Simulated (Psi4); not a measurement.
# AsH3 (arsine) at EOM-CCSD/def2-TZVP (sweep point 5)

Wanted: the excited states of AsH3 (arsine). 

The calculation is run with Psi4 1.11.

**What is known from experiment.**

The values below, all compiled in reference works, refer to gaseous AsH₃ unless AsD₃ is named. The equilibrium As–H distance from microwave and infrared spectroscopy is 1.511 Å, with an equilibrium H–As–H angle of 92.1° [7]; this geometry is the direct counterpart of an optimised structure. Other compiled distances are 152 pm [6] and 1.5192 ± 0.002 Å, the latter being the lower end of a reported range [5]. Other values for the angle are 91.8° [8] and 91.6° [9]. A rotational constant of 3.723 cm⁻¹ is also listed [15], but it is an old value and lies below the usual B₀, near 3.75 cm⁻¹. The dipole moment is given as 0.22 D [13], which agrees with the usual value, and as 0.20 D [14], which is slightly low. The ⁷⁵As quadrupole coupling constant e²Qq is −160.1 ± 0.4 MHz in AsH₃ and −165.9 ± 0.4 MHz in AsD₃ [13]. Both are old values, and later work on AsH₃ gives a magnitude larger by roughly 2 to 3 MHz, well outside the quoted uncertainty.

The fundamentals of AsH₃ are listed as ν₁ = 2116, ν₂ = 905, ν₃ = 2123 and ν₄ = 1003 cm⁻¹ [13]. A second set, from infrared and Raman spectra of the gas, has ν₁ = 2122, ν₂ = 906 and ν₄ = 1005 cm⁻¹ [12]. For ν₁ the lower value is the closer to modern work, while both values of ν₄ are a few cm⁻¹ too high. For AsD₃ the fundamentals are ν₁ = 1523, ν₂ = 660, ν₃ = 1529 and ν₄ = 714 cm⁻¹ [13]. Anharmonicity matters most for the stretches: harmonic frequencies should lie above the observed ones by roughly 90 cm⁻¹ in AsH₃ and by about half as much in AsD₃. Ultraviolet photoelectron spectroscopy gives two sets of energies for ionisation from the 2a₁ orbital, which leaves the ion in its ²A₁ state. The adiabatic values are 9.89 ± 0.01 and 10.06 ± 0.03 eV, and the vertical ones 10.51 ± 0.01 and 10.58 ± 0.02 eV [11]. The adiabatic pair thus differs by 0.17 eV, far more than the stated uncertainties. For the ²E ion state the adiabatic and vertical energies are 11.9 ± 0.1 and 12.9 ± 0.1 eV [11]. The ultraviolet absorption of the neutral molecule has a maximum at 183 nm [10]. The enthalpy of formation from the elements at 298 K is 15.88 kcal/mol [1], also given as 15.9 kcal/mol [2]; at 0 K it is 17.70 kcal/mol [3]. The standard molar entropy at 298.15 K is 222.78 J/(mol K) [4]. The dissociation energy of the H₂As–H bond is listed as 319.2 kJ/mol [10], which is best read as a bond enthalpy near room temperature. A static well depth would be higher by roughly 20 kJ/mol, mainly because zero-point energy is lost when the bond breaks.

Sources

[1] a printed reference work, on standard thermochemical properties of inorganic compounds
[2] a printed reference work, on standard thermodynamic properties of elements and inorganic compounds
[3] a printed reference work, on standard thermochemical data for arsenic and barium compounds
[4] a printed reference work, on thermodynamic functions of common elements and compounds
[5] a printed reference work, on bonding and structure of organoarsenic and organoantimony compounds
[6] a printed reference work, on bonding and hybridisation in main-group hydrides
[7] a printed reference work, on gas-phase structures of small inorganic molecules
[8] a printed reference work, on bond lengths and angles of gas-phase molecules
[9] a printed reference work, on XH stretching frequencies of simple hydrides
[10] a printed reference work, on structure and properties of AH3 type molecules
[11] a printed reference work, on ultraviolet photoelectron ionization energies of small molecules
[12] a printed reference work, on spectroscopy and analysis of organoarsenic and related compounds
[13] a printed reference work, on properties of arsenic, antimony and bismuth trihydrides
[14] a printed reference work, on dipole moments and liquid properties of inorganic substances
[15] a printed reference work, on rotational constants and geometries of four-atomic molecules

This is context; the session makes no direct comparison.

## 1. The molecule

The species is AsH3 (4 atoms), meant as a singlet with charge 0. SMILES: `[AsH3]`. The coordinates come from a PBE0-D4/def2-TZVP relaxation.

Bond lengths: As1–H2 1.522 Å, As1–H3 1.522 Å, As1–H4 1.522 Å. Angles: H2–As1–H3 92.0°, H2–As1–H4 92.0°, H3–As1–H4 92.0°.

## 2. The vertical excitations at EOM-CCSD/def2-TZVP (sweep point 5)

The input, calc.py:

```python
import psi4

psi4.set_memory('1600 MB')
psi4.set_num_threads(1)
psi4.core.set_output_file('run.log', False)

geom = psi4.geometry("""
0 1
As    -0.215800     0.487600    -0.346000
H      0.349900     0.630300     1.059400
H     -1.068000    -0.705500     0.061100
H      0.933900    -0.412500    -0.774500
symmetry c1
""")

psi4.set_options({
    'basis': 'def2-TZVP',
    'puream': True,
    'scf_type': 'pk',
    'num_frozen_docc': 9,
    'df_basis_scf': 'cc-pvqz-jkfit',
    'roots_per_irrep': [2],
})

result = psi4.energy("eom-ccsd")
print(f'eom-ccsd energy: {result:.10f} Eh')
```

Command:

```
$ python calc.py
```

run.log:

```text
[...]
  Running in c1 symmetry.
[...]
  Nuclear repulsion =   35.153177936618192
[...]
  Multiplicity = 1
[...]
  Nalpha       = 18
  Nbeta        = 18
[...]
    Number of basis functions: 66
[...]
   @RHF iter   1: -2234.87905646442323   -2.76460e+00   3.62988e-02 DIIS/ADIIS
[...]
   @RHF iter  10: -2235.93055730630113   -1.27329e-11   6.28826e-09 DIIS
[...]
    Orbital Energies [Eh]
    ---------------------
    Doubly Occupied:
       1A   -432.570991     2A    -56.296882     3A    -50.141639
       4A    -50.141639     5A    -50.140947     6A     -8.019189
       7A     -5.874004     8A     -5.874004     9A     -5.870466
      10A     -2.107421    11A     -2.107421    12A     -2.102946
      13A     -2.102946    14A     -2.100056    15A     -0.829578
      16A     -0.494282    17A     -0.494277    18A     -0.381258
[...]
  @RHF Final Energy: -2235.93055730630113
   => Energetics <=
    Nuclear Repulsion Energy =             35.1531779366181922
    One-Electron Energy =               -3186.8675792013827959
    Two-Electron Energy =                 915.7838439584635353
    Total Energy =                      -2235.9305573063011252
[...]
 Multipole Moments:
 ------------------------------------------------------------------------------------
     Multipole            Electronic (a.u.)      Nuclear  (a.u.)        Total (a.u.)
 ------------------------------------------------------------------------------------
 L = 1.  Multiply by 2.5417464519 to convert [e a0] to [Debye]
 Dipole X            :         -0.8295239            0.8719188            0.0423949
 Dipole Y            :          1.8743528           -1.9702011           -0.0958483
 Dipole Z            :         -1.3299707            1.3979791            0.0680085
 Magnitude           :                                                    0.1249375
[...]
      * MP2 total energy                      = -2236.207051570926978
[...]
      * CCSD total energy                     = -2236.226289172612269
[...]
                     Excitation Energy              Total Energy
[...]
```

The script printed:

```text
eom-ccsd energy: -2235.9487942869 Eh
```

It took 8.4 s on 1 thread of Intel Xeon 6975P-C (Granite Rapids), shared host; peak memory 0.39 GiB.

The roots found:

```tsv
excited state	energy (eV)
1	7.551
2	7.551
```

## 3. Results

Level: EOM-CCSD/def2-TZVP (sweep point 5), 9 core orbitals frozen.

```
                             quantity           value
    ground-state or mean-field energy  -2236.22629 Eh
  HOMO energy (Hartree–Fock orbitals)       -10.37 eV
  LUMO energy (Hartree–Fock orbitals)         3.80 eV
HOMO–LUMO gap (Hartree–Fock orbitals)        14.18 eV
                        T1 diagnostic           0.012
             lowest excitation energy         7.55 eV
```

The basis has no diffuse functions, so Rydberg states are missing or pushed up, and the true lowest state may lie lower.
